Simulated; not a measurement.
# One shape, several levels: triplet CF2

Wanted: a comparison of 6 runs (UB3LYP/6-31G*, U-revPBE/def2-TZVPP, UHSE06/def2-TZVPP, USVWN5/def2-TZVPP, RPA@PBE0/def2-TZVPP, UCCSD/def2-TZVPP) of triplet CF2. 

Program for the calculation: unnamed code.

31 further runs of the same task are left out: 31 set aside as unsound or not needed.

**What is known from experiment.**

Difluorocarbene is a bent triatomic molecule with a singlet ground state, X ¹A₁. The values below are for the gas and come from reference works.

The rotational constants of the ground vibrational level are A₀ = 2.947 cm⁻¹, B₀ = 0.417 cm⁻¹ and C₀ = 0.365 cm⁻¹ [6], which make the molecule a nearly prolate asymmetric top. The F–C–F angle is 104.9° in the r₀ structure [6], an effective geometry that includes zero-point motion. The electric dipole moment is given as 0.47 D [4] and 0.46 D [5].

The enthalpy of formation from the elements, derived from a photoionization onset, is −199.7 ± 5.6 kJ/mol at 0 K and −199.2 ± 5.6 kJ/mol at 298 K [1]. Another compiled value at 298 K is −194.1 ± 9.2 kJ/mol [3], which agrees within the uncertainties. An old value for 0 K, −43.6 ± 1.5 kcal/mol [2], or about −180 kJ/mol, is less negative than later work indicates, and its stated uncertainty should not be relied on. In a comparison made through atomization energies, the zero-point energy of CF₂, roughly 18 kJ/mol, has to be subtracted from the static binding energy; it is larger than any of these uncertainties.

The electron affinity is listed as 0.165 ± 0.01 eV [8]. This is an older value, and later work gives about 0.18 eV.

In fluorocarbon plasmas, CF₂ has been detected by laser-induced fluorescence with excitation at 226 nm in the A ¹B₁ ← X ¹A₁ system [7]. That wavelength pumps a high vibronic band. It is neither the absorption maximum nor the band origin, which lies near 270 nm, and so is not a vertical or adiabatic excitation energy.

Sources

[1] a printed reference work, on dissociative photoionization thermochemistry of fluorinated ethenes
[2] a printed reference work, on enthalpies of formation of small gas molecules
[3] a printed reference work, on heats of formation of free radicals
[4] a printed reference work, on electric dipole moments of small molecules
[5] a printed reference work, on gas-phase electric dipole moments of small molecules
[6] a printed reference work, on rotational constants and geometry of small molecules
[7] a printed reference work, on laser-induced fluorescence detection of plasma species
[8] a printed reference work, on electron affinities of molecules and radicals

This is context; the session makes no direct comparison.

## Step 1: The structure to begin with

The species is CF2 (3 atoms), meant as a triplet with charge 0. As SMILES of the parent species, `F[C]F`. Geometry: relaxed at PBE0-D4/def2-TZVP. That shape belongs to the parent species and isn't relaxed for this state.

Bond lengths: F1–C2 1.296 Å, C2–F3 1.296 Å. Angles: F1–C2–F3 104.7°.

## Step 2: A single-point energy at UB3LYP/6-31G(d) (spherical functions) (run 1)

Input file input.yaml:

```yaml
crystal:
  periodic: [false, false, false]
  atoms:
    - {symbol: F, position_ang: [0.316310, 0.971410, 0.281600]}
    - {symbol: C, position_ang: [0.382340, -0.318520, 0.175150]}
    - {symbol: F, position_ang: [-0.698640, -0.652890, -0.456750]}
basis:
  gaussian: {orbitals: 6-31G_st_-spherical.json}
output: {orbitals: {seedname: orbitals}}
hamiltonian: {xc: {name: B3LYP}}
magnetization: {spin_polarized: true, initial_magnetization: 2}
accuracy: high
```

The basis set 6-31G* is read from a file made from the Basis Set Exchange's data (not shown).

Started as:

```sh
dft run input.yaml --threads 1 --pin off --max-ram 3480MiB --events-out events.jsonl --progress --plain --runs-dir runs
```

Log:

```text
Warning: RAYON_NUM_THREADS=1 ignored (pool sized by the plan → 1); use --threads N
Functional definition: B3LYP
  name "B3LYP"
  parameter a0 = 0.2
  parameter ax = 0.72
  parameter ac = 0.81
  exchange = (1 - a0 - ax)*slater_x + ax*b88_x + a0*exact_x
  correlation = (1 - ac)*vwn_rpa_c + ac*lyp_c
866 factors; integrals over basis functions are off by at most 2.9e-9 eV
mean field evaluation 1: about -6464.3636 eV, gradient 1.4e1 eV
mean field evaluation 2: about -6464.1721 eV, gradient 1.7e1 eV
mean field evaluation 4: about -6465.0331 eV, gradient 5.3e-1 eV
mean field evaluation 8: about -6465.1358 eV, gradient 1.7e-2 eV
mean field evaluation 16: about -6465.1358 eV, gradient 1.6e-6 eV
mean field -6465.13577762 eV, -237.5893576009 hartree, gradient 4.6e-8 eV, S^2 2.002636; 0 other end points of the search recorded, 0 dependent functions left out
reference -6465.13579579 eV, -237.5893582690 hartree; 13, 11 occupied and 29, 31 virtual orbitals, 866 factors
Total energy: -6465.13579579 eV, -237.5893582690 hartree
```

It took 0.86 s on 1 thread of AMD EPYC 9R45 (Zen 5), shared host; peak memory 0.15 GiB.

## Step 3: A single-point energy at U-revPBE/def2-TZVPP (run 2)

Input file in.yaml:

```yaml
crystal:
  periodic: [false, false, false]
  atoms:
    - {symbol: F, position_ang: [0.316310, 0.971410, 0.281600]}
    - {symbol: C, position_ang: [0.382340, -0.318520, 0.175150]}
    - {symbol: F, position_ang: [-0.698640, -0.652890, -0.456750]}
basis:
  gaussian: {orbitals: def2-TZVPP}
magnetization: {spin_polarized: true, initial_magnetization: 2}
hamiltonian: {xc: {name: revPBE}}
accuracy: high
output: {orbitals: {seedname: orbitals}}
```

Started as:

```sh
dft run in.yaml --threads 1 --pin off --max-ram 3480MiB --events-out events.jsonl --progress --plain --runs-dir runs
```

Log:

```text
Warning: RAYON_NUM_THREADS=1 ignored (pool sized by the plan → 1); use --threads N
Functional definition: revPBE
  name "revPBE"
  parameter kappa = 1.245
  parameter beta = 0.06672455060314922
  exchange = pbe_x(kappa = kappa, mu = beta*pi^2/3)
  correlation = pbe_c(beta = beta)
1489 factors; integrals over basis functions are off by at most 3.6e-9 eV
mean field evaluation 1: about -6465.5105 eV, gradient 1.7e1 eV
mean field evaluation 2: about -6465.5318 eV, gradient 1.9e1 eV
mean field evaluation 4: about -6466.4577 eV, gradient 8.2e-1 eV
mean field evaluation 8: about -6466.4568 eV, gradient 1.1e-2 eV
mean field evaluation 16: about -6466.4568 eV, gradient 1.1e-6 eV
mean field -6466.45684892 eV, -237.6379060759 hartree, gradient 8.5e-8 eV, S^2 2.003164; 0 other end points of the search recorded, 0 dependent functions left out
reference -6466.45685180 eV, -237.6379061818 hartree; 13, 11 occupied and 80, 82 virtual orbitals, 1489 factors
Total energy: -6466.45685180 eV, -237.6379061818 hartree
```

Wall time 1.4 s (1 thread of AMD EPYC 9R45 (Zen 5), shared host); peak memory 0.22 GiB.

Runs 3 to 5 aren't shown in full; the table further down has their settings and results.

## Step 4: The energy at UCCSD/def2-TZVPP (run 6)

Input file input.yaml:

```yaml
crystal:
  periodic: [false, false, false]
  atoms:
    - {symbol: F, position_ang: [0.316310, 0.971410, 0.281600]}
    - {symbol: C, position_ang: [0.382340, -0.318520, 0.175150]}
    - {symbol: F, position_ang: [-0.698640, -0.652890, -0.456750]}
basis:
  gaussian: {orbitals: def2-TZVPP}
total_charge: 0
magnetization: {spin_polarized: true, initial_magnetization: 2}
correlation: {method: ccsd, frozen_orbitals: {C: 1, F: 1}}
accuracy: high
scf: {omitted_lower_state_checks: [cluster_reference, increment]}
```

Started as:

```sh
dft run input.yaml --threads 1 --pin off --max-ram 3480MiB --events-out events.jsonl --progress --plain --runs-dir runs
```

Log, cut to the lines that bear on the results:

```text
Warning: RAYON_NUM_THREADS=1 ignored (pool sized by the plan → 1); use --threads N
Functional definition: HF
  name "HF"
[...]
1489 factors; integrals over basis functions are off by at most 3.6e-9 eV
[...]
mean field -6441.14641327 eV, -236.7077647219 hartree, gradient 2.1e-8 eV, S^2 2.006885; 0 other end points of the search recorded, 0 dependent functions left out
3 core orbitals not correlated: weight in the atoms' cores, before any rotation towards them, 1.000 or more for the frozen orbitals, at most 0.000 for the correlated occupied ones
reference -6441.14641327 eV, -236.7077647219 hartree; 10, 8 occupied and 80, 82 virtual orbitals, 1489 factors
second order -16.11263854 eV of doubles, -0.00000000 eV of singles
cycle   1  -15.93005839 eV  change    1.8e-1 eV  update   8.3e-2
[...]
cycle  21  -16.35208740 eV  change    1.0e-9 eV  update   1.9e-9
Total energy: -6457.49850067 eV, -237.3086928500 hartree
Checks for a lower state left out: cluster_reference, increment
```

Run time: 7.2 s. Hardware: 1 thread of AMD EPYC 9R45 (Zen 5), shared host; peak memory 0.84 GiB.

## Step 5: All runs side by side

```
run                                level  frozen core orbitals  energy (Eh)  HOMO energy (eV)   ⟨S²⟩  wall time
  1  UB3LYP/6-31G* (spherical functions)                     –  -237.589358             -5.17  2.003     0.86 s
  2                  U-revPBE/def2-TZVPP                     –  -237.637906             -4.24  2.003      1.4 s
  3                    UHSE06/def2-TZVPP                     –  -237.470259             -5.70  2.004      1.9 s
  4                    USVWN5/def2-TZVPP                     –  -236.100082             -4.34  2.003     0.96 s
  5                  RPA@PBE0/def2-TZVPP                     3  -237.532061                 –  2.004        3 s
  6                     UCCSD/def2-TZVPP                     3  -237.308693                 –  2.007      7.2 s
```

## Step 6: Outcome

```
                                          quantity          value
                               run 6: total energy  -237.30869 Eh
run 6: correlation energy (3 core orbitals frozen)     -600.9 mEh
          run 6: ⟨S²⟩ of the reference determinant          2.007
                              run 6: T1 diagnostic          0.017
```

What this shows: Totals of different functionals can't be ranked against each other. All runs together took 15 s, the longest 7.2 s.
